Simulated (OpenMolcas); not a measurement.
# SOGGA11/ANO-RCC-VDZP (sfX2C) run of GeH3Br (SMILES [GeH3][Br])

Aim: the vertical ionisation energy of GeH3Br at SOGGA11/ANO-RCC-VDZP (sfX2C), from 2 runs. 

The calculation is run with OpenMolcas 26.06.

**What is known from experiment.**

The values concern the free molecule in the gas phase, which has $C_{3v}$ symmetry and therefore three $a_1$ and three doubly degenerate $e$ fundamentals. A reference work on vibrational spectroscopy gives all six. The Ge–H stretches are at $2116\ \mathrm{cm^{-1}}$ ($\nu_1$, $a_1$) and $2127.0\ \mathrm{cm^{-1}}$ ($\nu_4$, $e$) [1]. The GeH$_3$ deformations follow at $833\ \mathrm{cm^{-1}}$ ($\nu_2$, $a_1$) and $871.4\ \mathrm{cm^{-1}}$ ($\nu_5$, $e$), and the GeH$_3$ rock at $578.1\ \mathrm{cm^{-1}}$ ($\nu_6$, $e$) [1]. The Ge–Br stretch is the lowest, at $305\ \mathrm{cm^{-1}}$ ($\nu_3$, $a_1$) [1]. These are observed fundamentals, not harmonic wavenumbers. The difference matters most for the two Ge–H stretches, where anharmonicity places the fundamental below the harmonic value by some tens of $\mathrm{cm^{-1}}$, more than the separation between the two modes.

For the Ge–Br bond length, one reference work gives $2.297\ \mathrm{Å}$ [2], and another gives $2.299\ \mathrm{Å}$, from microwave and infrared spectroscopy [3]. The two compiled values differ by only $0.002\ \mathrm{Å}$. They serve to check a calculated bond length to about a hundredth of an ångström, but not to decide between methods whose results differ by a few thousandths.

Sources

[1] a printed reference work, on vibrational frequencies of small polyatomic molecules
[2] a printed reference work, on bond lengths, covalent radii and electronegativity differences
[3] a printed reference work, on gas-phase molecular structures, bond lengths and angles

This is context; the session makes no direct comparison.

## (1) The structure to begin with

The species is GeH3Br (5 atoms), meant as a singlet with charge 0. As SMILES, `[GeH3][Br]`. Geometry: a GFN2-xTB relaxation, a rough one for these elements and not checked as a minimum.

Bond lengths: Ge1–Br2 2.258 Å, Ge1–H3 1.499 Å, Ge1–H4 1.499 Å, Ge1–H5 1.499 Å. Angles: Br2–Ge1–H3 107.3°, Br2–Ge1–H4 107.3°, Br2–Ge1–H5 107.3°, H3–Ge1–H4 111.6°, H3–Ge1–H5 111.6°, H4–Ge1–H5 111.6°.

## (2) The energy at SOGGA11/ANO-RCC-VDZP (sfX2C)

coord.xyz reads:

```xyz
5

Ge     0.135010     0.013270    -0.125310
Br    -1.515240    -0.149270     1.407440
H      0.126030     1.420170    -0.641380
H     -0.167870    -0.973790    -1.211440
H      1.422080    -0.310370     0.570690
```

job.input reads:

```
&GATEWAY
COORD=coord.xyz
BASIS=ANO-RCC-VDZP
GROUP=NoSym
RX2C
&SEWARD
EXPERT
&SCF
KSDFT=2
1.0 GGA_X_SOGGA11
1.0 GGA_C_SOGGA11
PRORBITALS=1 1
```

Started as:

```sh
$ export MOLCAS_MEM=1860
$ pymolcas job.input > job.log
```

Output:

```text
--- Start Module: gateway ---
[...]
--- Stop Module: gateway /rc=_RC_ALL_IS_WELL_ ---
--- Start Module: seward ---
[...]
 ###    WARNING:  EXPERT option is ON!                                       ###
 ###############################################################################
               SEWARD will generate:
[...]
      Basis functions           69
--- Stop Module: seward /rc=_RC_ALL_IS_WELL_ ---
[...]
--- Start Module: scf ---
[...]
       Convergence after  11 Iterations
[...]
::    Total KS-DFT energy                           -4707.0884522387
[...]
      Total spin, S                                     0.0000000000
[...]
      Total electronic charge=   70.000000
      Total            charge=   -0.000000
[...]
      Dipole Moment (debye):
      Origin of the operator (angstrom)=   -0.6943   -0.0684    0.6449
                   X=  1.4512E+00               Y=  1.4842E-01               Z= -1.3457E+00           Total=  1.9847E+00
      Quadrupole Moment (debye*angstrom):
[...]
--- Stop Module: scf /rc=_RC_ALL_IS_WELL_ ---
[...]
```

Wall time 12 s (1 thread of Intel Xeon Platinum 8488C (Sapphire Rapids), shared host); peak memory 0.46 GiB.

## (3) The doublet cation

coord.xyz is that of step 2.

job.input reads:

```
&gateway
coord = coord.xyz
basis = ANO-RCC-VDZP
group = NoSym
rx2c
&seward
expert
&scf
uhf
charge = 1
spin = 2
ksdft = 2
1.0 GGA_X_SOGGA11
1.0 GGA_C_SOGGA11
prorbitals = 1 1
```

Started as:

```sh
$ export MOLCAS_MEM=1860
$ pymolcas job.input > job.log
```

Output:

```text
--- Start Module: gateway ---
[...]
--- Stop Module: gateway /rc=_RC_ALL_IS_WELL_ ---
--- Start Module: seward ---
[...]
 ###    WARNING:  EXPERT option is ON!                                       ###
 ###############################################################################
               SEWARD will generate:
[...]
      Basis functions           69
--- Stop Module: seward /rc=_RC_ALL_IS_WELL_ ---
[...]
--- Start Module: scf ---
[...]
       Convergence after  54 Iterations
[...]
::    Total KS-DFT energy                           -4706.6989363490
[...]
      Total spin, S                                     0.5008107508
[...]
      Total electronic charge=   69.000000
      Total            charge=    1.000000
[...]
      Dipole Moment (debye):
      Origin of the operator (angstrom)=   -0.6943   -0.0684    0.6449
                   X=  2.2325E+00               Y= -1.5937E-01               Z= -4.0731E-01           Total=  2.2750E+00
      Center of Charge (angstrom)
[...]
--- Stop Module: scf /rc=_RC_ALL_IS_WELL_ ---
[...]
```

Run time: 32 s. Hardware: 1 thread of Intel Xeon Platinum 8488C (Sapphire Rapids), shared host; peak memory 0.46 GiB.

## (4) Outcome

Level: SOGGA11/ANO-RCC-VDZP (sfX2C).

| quantity | value |
| --- | --- |
| singlet GeH3Br: total energy | -4707.08845 Eh |
| singlet GeH3Br: dipole moment | 1.98 D |
| singlet GeH3Br: HOMO energy | -7.08 eV |
| singlet GeH3Br: LUMO energy | -1.24 eV |
| singlet GeH3Br: HOMO–LUMO gap | 5.84 eV |
| doublet cation: total energy | -4706.69894 Eh |
| doublet cation: HOMO energy (highest over α and β) | -13.95 eV |
| doublet cation: LUMO energy (lowest over α and β) | -13.75 eV |
| doublet cation: ⟨S²⟩ | 0.752 |
| vertical ionisation energy (to the doublet cation) | 10.599 eV |

The vertical ionisation energy comes to 10.60 eV (244 kcal/mol). −ε(HOMO) before ionisation, 7.08 eV, is 3.52 eV below this ionisation energy.
